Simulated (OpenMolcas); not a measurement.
**triplet NClO: a chain of runs**

Aim: a single-point energy (UHF/STO-3G), then a single-point energy (CASSCF(4,4)/STO-3G), then a single-point energy (CASPT2(4,4)/STO-3G), then a single-point energy (SC-NEVPT2(4,4)/STO-3G), then a single-point energy (MRCI(4,4)/STO-3G) of triplet NClO. 

The calculation is run with OpenMolcas 26.06.

2 further runs of the same task are left out: 1 for a known fault of the program, 1 set aside as unsound or not needed.

**What is known from experiment.**

Nitrosyl chloride is a bent triatomic molecule in which nitrogen is the central atom, bonded to oxygen and to chlorine. The properties below refer to the gas and are compiled values from reference works.

The Cl–N–O angle is 113.3° in the r0 structure, which is an effective geometry for the ground vibrational level [6]. The rotational constants of that level are A0 = 2.849 cm⁻¹, B0 = 0.191 cm⁻¹ and C0 = 0.179 cm⁻¹ [6]. Since B0 and C0 differ by only 0.012 cm⁻¹ while A0 is some fifteen times larger, the molecule is a near-prolate asymmetric top. Its total dipole moment is 1.9 D [5], and its first ionisation energy is 10.87 ± 0.01 eV [4].

The enthalpy of formation of the gas from the elements is 51.71 kJ/mol at 298.15 K [1]; a second work lists the standard value as 51.7 kJ/mol [3]. For the ideal gas at 0 K it is 12.83 ± 0.2 kcal/mol [2], or about 54 kJ/mol. The difference of about 2 kJ/mol between the two temperatures is in line with the heat contents involved, as the elements together take up slightly more heat on warming than the compound does. Zero-point motion makes the 0 K enthalpy higher, by roughly 0.7 kcal/mol, than the static energy difference between the molecule and its elements.

Sources

[1] a printed reference work, on standard thermodynamic data of inorganic substances
[2] a printed reference work, on enthalpies of formation of small gas molecules
[3] a printed reference work, on standard thermodynamic properties of inorganic substances
[4] a printed reference work, on gas-phase ionization energies and ion thermochemistry of chlorine compounds
[5] a printed reference work, on dielectric and surface properties of inorganic substances
[6] a printed reference work, on rotational constants and geometry of small molecules

The runs below aren't set against these values.

## Step 1: Starting point

The species is NClO (3 atoms), meant as a triplet with charge 0. As SMILES of the parent species, `O=NCl`. The coordinates come from a PBE0-D4/def2-TZVP relaxation. That shape belongs to the parent species and isn't relaxed for this state.

Bond lengths: O1–N2 1.127 Å, N2–Cl3 1.944 Å. Angles: O1–N2–Cl3 113.9°.

## Step 2: The energy at UHF/STO-3G (run 1)

File step1.inp:

```
* ClNO Hartree-Fock
&GATEWAY
BasLib=$CurrDir
Coord
3
angstrom
O        1.000080      -0.338330       0.513880
N        0.052050      -0.599550      -0.035840
Cl      -1.052130       0.937900      -0.478040
Basis=STO-3G
Group=NoSym
&SEWARD
&SCF
UHF
Spin=3
Scramble=0.25
PrOrbitals=1 1
```

The basis set STO-3G is read from a file made from the Basis Set Exchange's data (not shown).

Launch:

```console
$ export MOLCAS_MEM=1860
$ pymolcas step1.inp > step1.log
```

What it wrote:

```text
--- Start Module: gateway ---
[...]
--- Stop Module: gateway /rc=_RC_ALL_IS_WELL_ ---
--- Start Module: seward ---
[...]
      Basis functions           19
--- Stop Module: seward /rc=_RC_ALL_IS_WELL_ ---
--- Start Module: scf ---
[...]
       Convergence after  24 Iterations
[...]
::    Total SCF energy                               -582.0323394623
[...]
      Total spin, S                                     1.0356939778
[...]
      Total electronic charge=   32.000000
      Total            charge=   -0.000000
[...]
      Dipole Moment (debye):
      Origin of the operator (angstrom)=   -0.3089    0.2923   -0.1385
                   X=  6.7962E-01               Y= -2.1925E-01               Z=  3.5037E-01           Total=  7.9544E-01
      Quadrupole Moment (debye*angstrom):
[...]
--- Stop Module: scf /rc=_RC_ALL_IS_WELL_ ---
[...]
```

Run time: 2 s. Hardware: 1 thread of Arm Neoverse V1, shared host; peak memory 0.37 GiB.

## Step 3: The energy at CASSCF(4,4)/STO-3G (run 2)

File step2.input:

```
&gateway
  baslib=$CurrDir
  coord
  3
  angstrom
  O        1.000080      -0.338330       0.513880
  N        0.052050      -0.599550      -0.035840
  Cl      -1.052130       0.937900      -0.478040
  basis=STO-3G
  group=NoSym

&seward

&rasscf
  fileorb=$CurrDir/step1.UnaOrb
  spin=3
  nactel=4 0 0
  inactive=14
  ras2=4
  orblisting=Nothing
```

The basis set STO-3G is read from a file made from the Basis Set Exchange's data (not shown).

Launch:

```console
$ export MOLCAS_MEM=1860
$ pymolcas step2.input > step2.log
```

What it wrote:

```text
--- Start Module: gateway ---
[...]
--- Stop Module: gateway /rc=_RC_ALL_IS_WELL_ ---
--- Start Module: seward ---
[...]
      Basis functions           19
--- Stop Module: seward /rc=_RC_ALL_IS_WELL_ ---
--- Start Module: rasscf ---
[...]
      Number of active orbitals                  4
[...]
      Spin quantum number                      1.0
[...]
      Active orbitals                            4
[...]
      Number of CSFs                            15
[...]
      Number of root(s) required                 1
[...]
      Convergence after 17 iterations
[...]
      printout of CI-coefficients larger than  0.05 for root  1
      energy=    -582.064132
      conf/sym  1111     Coeff  Weight
             1  2uu0  -0.96852 0.93802
             6  uduu  -0.15707 0.02467
             7  02uu  -0.05823 0.00339
             9  uudu  -0.06112 0.00374
            10  uuud   0.07410 0.00549
            15  0uu2   0.15193 0.02308
      Natural orbitals and occupation numbers for root  1
      sym 1:   1.911733   1.002276   1.000000   0.085992
      ************************************************************************************************************************
      *                                                    Final results                                                     *
[...]
::    RASSCF root number  1 Total energy:   -582.06413215
[...]
      Total electronic charge=   32.000000
      Total            charge=   -0.000000
[...]
      Dipole Moment (debye):
      Origin of the operator (angstrom)=   -0.3089    0.2923   -0.1385
                   X=  7.8178E-01               Y= -2.8243E-01               Z=  3.9978E-01           Total=  9.2237E-01
      Quadrupole Moment (debye*angstrom):
[...]
--- Stop Module: rasscf /rc=_RC_ALL_IS_WELL_ ---
[...]
```

It took 1.9 s on 1 thread of Arm Neoverse V1, shared host; peak memory 0.37 GiB.

## Step 4: The energy at CASPT2(4,4)/STO-3G (run 3)

File step3.input:

```
* ClNO CASPT2
&gateway
baslib = $CurrDir
coord
3
angstrom
O        1.000080      -0.338330       0.513880
N        0.052050      -0.599550      -0.035840
Cl      -1.052130       0.937900      -0.478040
basis = STO-3G
group = NoSym
&seward
&rasscf
fileorb = $CurrDir/step2.RasOrb
spin = 3
nactel = 4 0 0
inactive = 14
ras2 = 4
orblisting = Nothing
&caspt2
imaginary = 0.1
frozen = 7
```

The basis set STO-3G is read from a file made from the Basis Set Exchange's data (not shown).

Launch:

```console
$ export MOLCAS_MEM=1860
$ pymolcas step3.input > step3.log
```

What it wrote:

```text
--- Start Module: gateway ---

                                              &GATEWAY

                       available to each process: 1.9 GB of memory, 1 thread

 Basis Set     1 Label: O.STO-3G
 Basis set is read from library:.
 basistype.tbl is not found

 Basis Set     2 Label: N.STO-3G
 Basis set is read from library:.
 basistype.tbl is not found

 Basis Set     3 Label: CL.STO-3G
 Basis set is read from library:.
 basistype.tbl is not found

++    Symmetry information:
      ---------------------

                    Character Table for C1

                             E
                    a        1  x, y, xy, Rz, z, xz, Ry, yz, Rx, I
--

++    Basis set information:
      ----------------------

      Basis set label: O.STO-3G.........

[... 116 lines left out ...]
      Nuclear repulsion energy =   86.24946244
[... 84 lines left out ...]
      Note: transformation to natural orbitals
[... 4 lines left out ...]
      conf/sym  1111     Coeff  Weight
[... 14 lines left out ...]
++    Final optimization conditions:
[... 16 lines left out ...]
::    RASSCF root number  1 Total energy:   -582.06413215
[... 57 lines left out ...]
      Natural orbitals for root   1 are written to the RASORB.1 file
[... 53 lines left out ...]
      Imaginary shift                            0.10
[... 11 lines left out ...]
++ CASPT2 computation for group   1

********************************************************************************
 Multi-State initialization phase begins for group   1
--------------------------------------------------------------------------------
********************************************************************************
 Compute H0 matrices for state    1
--------------------------------------------------------------------------------
--------------------------------------------------------------------------------
 H0 matrices have been computed.

********************************************************************************
  CASPT2 EQUATION SOLUTION
--------------------------------------------------------------------------------
 Invalid disk address                    -8
 I/O error in DaFile_checkarg
 Unit =                    45

--- Stop Module: caspt2 /rc=-6 ---

.########################.
.# Non-zero return code #.
.########################.

    Timing: Wall=1.52 User=1.14 System=0.37
```

Run time: 1.8 s. Hardware: 1 thread of Arm Neoverse V1, shared host; peak memory 0.37 GiB.

The program stopped with an error.

## Step 5: A single-point energy at SC-NEVPT2(4,4)/STO-3G (run 4)

File step4.inp:

```
* ClNO NEVPT2
>>> EXPORT MOLCAS_PRINT=2
&GATEWAY
BasLib=$CurrDir
Coord
3
angstrom
O        1.000080      -0.338330       0.513880
N        0.052050      -0.599550      -0.035840
Cl      -1.052130       0.937900      -0.478040
Basis=STO-3G
Group=NoSym
&SEWARD
&RASSCF
FileOrb=$CurrDir/step2.RasOrb
Spin=3
Nactel=4 0 0
Inactive=14
Ras2=4
OrbListing=Nothing
&CASPT2
SC-NEVPT2
Frozen=7
```

The basis set STO-3G is read from a file made from the Basis Set Exchange's data (not shown).

Launch:

```console
$ export MOLCAS_MEM=1860
$ pymolcas step4.inp > step4.log
```

What it wrote:

```text
--- Start Module: gateway ---
[...]
--- Stop Module: gateway /rc=_RC_ALL_IS_WELL_ ---
[...]
      Basis functions           19
[...]
--- Start Module: rasscf ---
[...]
      Number of active orbitals                  4
[...]
      Spin quantum number                      1.0
[...]
      Active orbitals                            4
[...]
      Number of CSFs                            15
[...]
      Number of root(s) required                 1
[...]
      Convergence after  4 iterations
[...]
      printout of CI-coefficients larger than  0.05 for root  1
      energy=    -582.064132
      conf/sym  1111     Coeff  Weight
             1  2uu0  -0.96852 0.93802
             6  uduu  -0.15708 0.02467
             7  02uu  -0.05823 0.00339
             9  uudu  -0.06112 0.00374
            10  uuud   0.07410 0.00549
            15  0uu2   0.15192 0.02308
      Natural orbitals and occupation numbers for root  1
      sym 1:   1.911732   1.002275   1.000000   0.085993
      ************************************************************************************************************************
      *                                                    Final results                                                     *
[...]
::    RASSCF root number  1 Total energy:   -582.06413215
[...]
      Total electronic charge=   32.000000
      Total            charge=   -0.000000
[...]
      Dipole Moment (debye):
      Origin of the operator (angstrom)=   -0.3089    0.2923   -0.1385
                   X=  7.8175E-01               Y= -2.8243E-01               Z=  3.9977E-01           Total=  9.2235E-01
      Quadrupole Moment (debye*angstrom):
[...]
--- Stop Module: rasscf /rc=_RC_ALL_IS_WELL_ ---
--- Start Module: caspt2 ---
[...]
 ###    WARNING: User changed nr of frozen orbitals.                         ###
 ###############################################################################
[...]
      E2 (Variational):          -0.0688119276
[...]
      E2 (Variational):          -0.0683442418
      Total energy:            -582.1324763926
[...]
      Reference weight:           0.97048
[...]
::    SC-NEVPT2 Root  1     Total energy:   -582.13247639
[...]
--- Stop Module: caspt2 /rc=_RC_ALL_IS_WELL_ ---
[...]
```

It took 1.8 s on 1 thread of Arm Neoverse V1, shared host; peak memory 0.37 GiB.

## Step 6: A single-point energy at MRCI(4,4)/STO-3G (run 5)

File step5.inp:

```
>>> EXPORT MOLCAS_PRINT=2

&GATEWAY
 BASLIB=$CurrDir
 COORD
 3
 angstrom
 O        1.000080      -0.338330       0.513880
 N        0.052050      -0.599550      -0.035840
 Cl      -1.052130       0.937900      -0.478040
 BASIS=STO-3G
 GROUP=NoSym

&SEWARD

&RASSCF
 FILEORB=$CurrDir/step2.RasOrb
 SPIN=3
 NACTEL=4 0 0
 INACTIVE=14
 RAS2=4
 ORBLISTING=Nothing

&MOTRA
 LUMORB
 FROZEN=7

&GUGA
 ELECTRONS=18
 SPIN=3
 INACTIVE=7
 ACTIVE=4
 CIALL=1

&MRCI
 SDCI
```

The basis set STO-3G is read from a file made from the Basis Set Exchange's data (not shown).

Launch:

```console
$ export MOLCAS_MEM=1860
$ pymolcas step5.inp > step5.log
```

What it wrote:

```text
--- Start Module: gateway ---
[...]
--- Stop Module: gateway /rc=_RC_ALL_IS_WELL_ ---
[...]
      Basis functions           19
[...]
      Number of active orbitals                  4
[...]
      Spin quantum number                      1.0
[...]
      Active orbitals                            4
[...]
      Number of CSFs                            15
[...]
      Number of root(s) required                 1
[...]
      Convergence after  4 iterations
[...]
      printout of CI-coefficients larger than  0.05 for root  1
      energy=    -582.064132
      conf/sym  1111     Coeff  Weight
             1  2uu0  -0.96852 0.93802
             6  uduu  -0.15708 0.02467
             7  02uu  -0.05823 0.00339
             9  uudu  -0.06112 0.00374
            10  uuud   0.07410 0.00549
            15  0uu2   0.15192 0.02308
      Natural orbitals and occupation numbers for root  1
      sym 1:   1.911732   1.002275   1.000000   0.085993
      ************************************************************************************************************************
      *                                                    Final results                                                     *
[...]
::    RASSCF root number  1 Total energy:   -582.06413215
[...]
      Dipole Moment (debye):
      Origin of the operator (angstrom)=   -0.3089    0.2923   -0.1385
                   X=  7.8175E-01               Y= -2.8243E-01               Z=  3.9977E-01           Total=  9.2235E-01
      Quadrupole Moment (debye*angstrom):
[...]
      *** WARNING: Default frozen orbitals is overwritten by user input.
      *** Default values:   7
[...]
--- Start Module: guga ---
[...]
--- Stop Module: guga /rc=_RC_ALL_IS_WELL_ ---
--- Start Module: mrci ---
[...]
       (But an ACPF correction will be computed)
       USE THE DEFAULT ACPF G-VALUE GFAC=  0.11111111111111110
[...]
                      CI ENERGY:  -582.15078609
[...]
                ACPF CORRECTION:    -0.00569832
[...]
      Total electronic charge=   32.000000
      Total            charge=    0.000000
[...]
     ACPF CORRECTION:     -0.00569832
[...]
  CI State   1     Total energy:   -582.15078609     QDav:     -0.00646374     QACPF:     -0.00569832
[...]
--- Stop Module: mrci /rc=_RC_ALL_IS_WELL_ ---
[...]
```

Wall time 3.9 s (1 thread of Arm Neoverse V1, shared host); peak memory 0.37 GiB.

## Step 7: Outcome

```
                                                    quantity                value
                             run 1, UHF/STO-3G: total energy        -582.03234 Eh
                            run 1, UHF/STO-3G: dipole moment               0.80 D
       run 1, UHF/STO-3G: HOMO energy (highest over α and β)             -9.33 eV
        run 1, UHF/STO-3G: LUMO energy (lowest over α and β)              2.18 eV
                                     run 1, UHF/STO-3G: ⟨S²⟩                2.108
                     run 2, CASSCF(4,4)/STO-3G: total energy        -582.06413 Eh
   run 2, CASSCF(4,4)/STO-3G: dipole moment (CASSCF density)               0.92 D
                  run 4, SC-NEVPT2(4,4)/STO-3G: total energy        -582.13248 Eh
run 4, SC-NEVPT2(4,4)/STO-3G: dipole moment (CASSCF density)               0.92 D
                       run 5, MRCI(4,4)/STO-3G: total energy        -582.15079 Eh
     run 5, MRCI(4,4)/STO-3G: dipole moment (CASSCF density)               0.92 D
                                   run 3, CASPT2(4,4)/STO-3G  no result (crashed)
```

What this shows: ⟨S²⟩ (run 1, UHF/STO-3G) is 2.11 where a pure triplet has 2.00: the reference is spin-contaminated. 1 of the 5 runs did not end normally.
